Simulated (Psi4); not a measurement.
**GaCl3 (SMILES [Cl][Ga]([Cl])[Cl]): BP86/def2-TZVPD (density fitting, sweep point 4)**

What is the vertical electron affinity of GaCl3 at BP86/def2-TZVPD (density fitting, sweep point 4)? 

The results are computed with Psi4 1.11.

4 further runs of the same task are left out: 4 set aside as unsound or not needed. Runs told in other sessions of the task aren't counted.

**Experimental background.**

**Q: Which species do the values describe?**
A: They describe the GaCl$_3$ monomer in the gas, a planar molecule of $D_{3h}$ symmetry [2]. The vapour can also hold the chlorine-bridged dimer Ga$_2$Cl$_6$, whose bond lengths and frequencies are different and should not be compared with these.

**Q: How long is the Ga–Cl bond?**
A: Gas electron diffraction gives $2.110$ Å, a compiled value [2]. Vibrational averaging makes a diffraction distance of this kind slightly longer than the equilibrium bond length, and the more so in a hot vapour, so a calculated equilibrium length should come out somewhat shorter.

**Q: What are the vibrational frequencies?**
A: Compiled values for the gaseous monomer are $382\ \mathrm{cm^{-1}}$ for $\nu_1$ ($A_1'$), $145\ \mathrm{cm^{-1}}$ for $\nu_2$ ($A_2''$), $450\ \mathrm{cm^{-1}}$ for $\nu_3$ ($E'$) and $128\ \mathrm{cm^{-1}}$ for $\nu_4$ ($E'$) [3]. All four are old values, and that for $\nu_3$ appears to be rounded, so it is the loosest guide of the set. They are observed frequencies, not harmonic ones.

**Q: What does photoelectron spectroscopy show?**
A: Six bands are listed for the gas, with positions that are vertical ionisation energies. Four are assigned to chlorine $\pi$ orbitals, at $11.96$, $12.30$, $12.44$ and $13.20$ eV, and two to $\sigma$ bonding orbitals, at $13.96$ and $16.44$ eV [1]. The second and third bands lie only $0.14$ eV apart, so their order is a delicate matter for a calculation.

**Q: How closely should a calculation match these numbers?**
A: As compiled values, they suit a check of the general structure, the order of the modes and the pattern of ionisation energies, rather than a fine test of method.

Sources

[1] a printed reference work, on photoelectron spectra of gaseous metal halides and oxides
[2] a printed reference work, on gas-phase structures of small inorganic molecules
[3] a printed reference work, on vibrational frequencies of planar XY3 molecules and ions

This is context; the session makes no direct comparison.

### Step 1. Starting point

The species is GaCl3 (4 atoms), meant as a singlet with charge 0. SMILES: `[Cl][Ga]([Cl])[Cl]`. The coordinates come from a PBE0-D4/def2-TZVP relaxation.

Bond lengths: Cl1–Ga2 2.112 Å, Ga2–Cl3 2.112 Å, Ga2–Cl4 2.112 Å. Angles: Cl1–Ga2–Cl3 120.0°, Cl1–Ga2–Cl4 120.0°, Cl3–Ga2–Cl4 120.0°.

### Step 2. A single-point energy at BP86/def2-TZVPD (density fitting, sweep point 4)

Input file cl3ga.in:

```
memory 1600 MB

molecule molecule1 {
  0 1
  Cl     1.63782563     0.70184428     3.56685806
  Ga     0.02607822    -0.02853486    -0.00963760
  Cl    -0.17064227    -3.77000362    -1.38252363
  Cl    -1.38838178     2.98255474    -2.21305826
  units au
  symmetry c1
}

set globals {
  basis                def2-TZVPD
  puream               true
  scf_type             df
  dft_radial_points    99
  dft_spherical_points 590
  d_convergence        1e-05
  e_convergence        1e-05
}

energy_value, wavefunction = energy('bp86', return_wfn=True)
```

Run with:

```bash
$ psi4 -i cl3ga.in -o cl3ga.out -n 1
```

cl3ga.out:

```text
[...]
  Running in c1 symmetry.
[...]
  Nuclear repulsion =  521.658164644787121
[...]
  Multiplicity = 1
[...]
  Nalpha       = 41
  Nbeta        = 41
[...]
    Number of basis functions: 192
[...]
   @DF-RKS iter   1: -3303.53205753599832   -3.98817e-01   1.87001e-02 DIIS/ADIIS
[...]
   @DF-RKS iter   9: -3306.05584256778184   -1.30315e-07   2.65830e-06 DIIS
[...]
    Orbital Energies [Eh]
    ---------------------
    Doubly Occupied:
       1A   -371.133204     2A   -100.735274     3A   -100.735252
       4A   -100.735240     5A    -45.428528     6A    -40.272553
       7A    -40.268579     8A    -40.268578     9A     -9.200677
      10A     -9.200652    11A     -9.200641    12A     -7.020929
      13A     -7.020908    14A     -7.020898    15A     -7.015139
      16A     -7.015118    17A     -7.015112    18A     -7.014002
      19A     -7.013982    20A     -7.013974    21A     -5.348907
      22A     -3.680688    23A     -3.672107    24A     -3.672107
      25A     -0.828028    26A     -0.824320    27A     -0.824318
      28A     -0.812051    29A     -0.812049    30A     -0.766808
      31A     -0.746659    32A     -0.746647    33A     -0.454879
      34A     -0.371961    35A     -0.371951    36A     -0.336626
[...]
  @DF-RKS Final Energy: -3306.05584256778184
   => Energetics <=
    Nuclear Repulsion Energy =            521.6581646447871208
    One-Electron Energy =               -5630.0785575319441705
    Two-Electron Energy =                1962.6469381689894362
    DFT Exchange-Correlation Energy =    -160.2823878496135706
    Empirical Dispersion Energy =           0.0000000000000000
    VV10 Nonlocal Energy =                  0.0000000000000000
    Total Energy =                      -3306.0558425677818377
[...]
 Multipole Moments:
 ------------------------------------------------------------------------------------
     Multipole            Electronic (a.u.)      Nuclear  (a.u.)        Total (a.u.)
 ------------------------------------------------------------------------------------
 L = 1.  Multiply by 2.5417464519 to convert [e a0] to [Debye]
 Dipole X            :         -0.0004004            0.0002860           -0.0001144
 Dipole Y            :         -0.0002097           -0.0000000           -0.0002097
 Dipole Z            :         -0.0001794            0.0000953           -0.0000841
 Magnitude           :                                                    0.0002532
[...]
```

Wall time 12 s (1 thread of AMD EPYC 9R45 (Zen 5), shared host); peak memory 1.3 GiB.

### Step 3. The doublet anion, same level

Input file cl3ga.dat:

```
memory 1600 MB

molecule {
  -1 2
  Cl     1.63782563     0.70184428     3.56685806
  Ga     0.02607822    -0.02853486    -0.00963760
  Cl    -0.17064227    -3.77000362    -1.38252363
  Cl    -1.38838178     2.98255474    -2.21305826
  units bohr
  symmetry c1
}

set {
  basis def2-TZVPD
  reference uks
  puream true
  scf_type df
  dft_radial_points 99
  dft_spherical_points 590
  d_convergence 1e-05
  e_convergence 1e-05
  maxiter 100
}

energy("bp86")
print_variables()
```

Run with:

```bash
$ psi4 cl3ga.dat cl3ga.out -n 1
```

cl3ga.out:

```text
[...]
  Running in c1 symmetry.
[...]
  Nuclear repulsion =  521.658164644787121
[...]
  Multiplicity = 2
[...]
  Nalpha       = 42
  Nbeta        = 41
[...]
    Number of basis functions: 192
[...]
   @DF-UKS iter   1: -3303.33213248625589   -1.98892e-01   1.90921e-02 DIIS/ADIIS
[...]
   @DF-UKS iter   9: -3306.08278915831079   -4.43125e-06   3.28577e-06 DIIS
[...]
   @S^2 Observed:                7.514831341E-01
[...]
    Orbital Energies [Eh]
    ---------------------
    Alpha Occupied:
       1A   -370.916970     2A   -100.544923     3A   -100.544915
       4A   -100.544914     5A    -45.213828     6A    -40.056458
       7A    -40.054425     8A    -40.054425     9A     -9.011929
      10A     -9.011910    11A     -9.011908    12A     -6.831086
      13A     -6.831084    14A     -6.831080    15A     -6.826857
      16A     -6.826856    17A     -6.826853    18A     -6.825824
      19A     -6.825823    20A     -6.825821    21A     -5.133978
      22A     -3.463151    23A     -3.458720    24A     -3.458720
      25A     -0.623154    26A     -0.620468    27A     -0.620465
      28A     -0.597942    29A     -0.597941    30A     -0.573913
      31A     -0.557868    32A     -0.557863    33A     -0.270370
      34A     -0.190763    35A     -0.190759    36A     -0.159455
[...]
  @DF-UKS Final Energy: -3306.08278915831079
   => Energetics <=
    Nuclear Repulsion Energy =            521.6581646447871208
    One-Electron Energy =               -5646.1110804313120752
    Two-Electron Energy =                1978.8816648159934175
    DFT Exchange-Correlation Energy =    -160.5115381877789673
    Empirical Dispersion Energy =           0.0000000000000000
    VV10 Nonlocal Energy =                  0.0000000000000000
    Total Energy =                      -3306.0827891583107885
  UHF NO Occupations:
  HONO-2 :   40  A 1.9999019
  HONO-1 :   41  A 1.9995038
[...]
 Multipole Moments:
 ------------------------------------------------------------------------------------
     Multipole            Electronic (a.u.)      Nuclear  (a.u.)        Total (a.u.)
 ------------------------------------------------------------------------------------
 L = 1.  Multiply by 2.5417464519 to convert [e a0] to [Debye]
 Dipole X            :         -0.0014700            0.0002860           -0.0011840
 Dipole Y            :         -0.0002079           -0.0000000           -0.0002079
 Dipole Z            :          0.0004279            0.0000953            0.0005233
 Magnitude           :                                                    0.0013111
[...]
```

Wall time 19 s (1 thread of AMD EPYC 9R45 (Zen 5), shared host); peak memory 1.3 GiB.

### Step 4. Summary of results

At BP86/def2-TZVPD (density fitting, sweep point 4):

| quantity | value |
| --- | --- |
| singlet GaCl3: total energy | -3306.05584 Eh |
| singlet GaCl3: dipole moment | 0.00 D |
| singlet GaCl3: HOMO energy | -8.17 eV |
| singlet GaCl3: LUMO energy | -3.13 eV |
| singlet GaCl3: HOMO–LUMO gap | 5.04 eV |
| doublet anion: total energy | -3306.08279 Eh |
| doublet anion: HOMO energy (highest over α and β) | 1.38 eV |
| doublet anion: LUMO energy (lowest over α and β) | 1.80 eV |
| doublet anion: ⟨S²⟩ | 0.751 |
| vertical electron affinity (to the doublet anion) | 0.733 eV |

At fixed nuclei the extra electron is bound by 0.73 eV (70.7 kJ/mol). The HOMO (doublet anion) lies at positive energy, 1.38 eV, from the functional's self-interaction, a short basis or an electron that isn't bound; only total energies against the neutral tell.
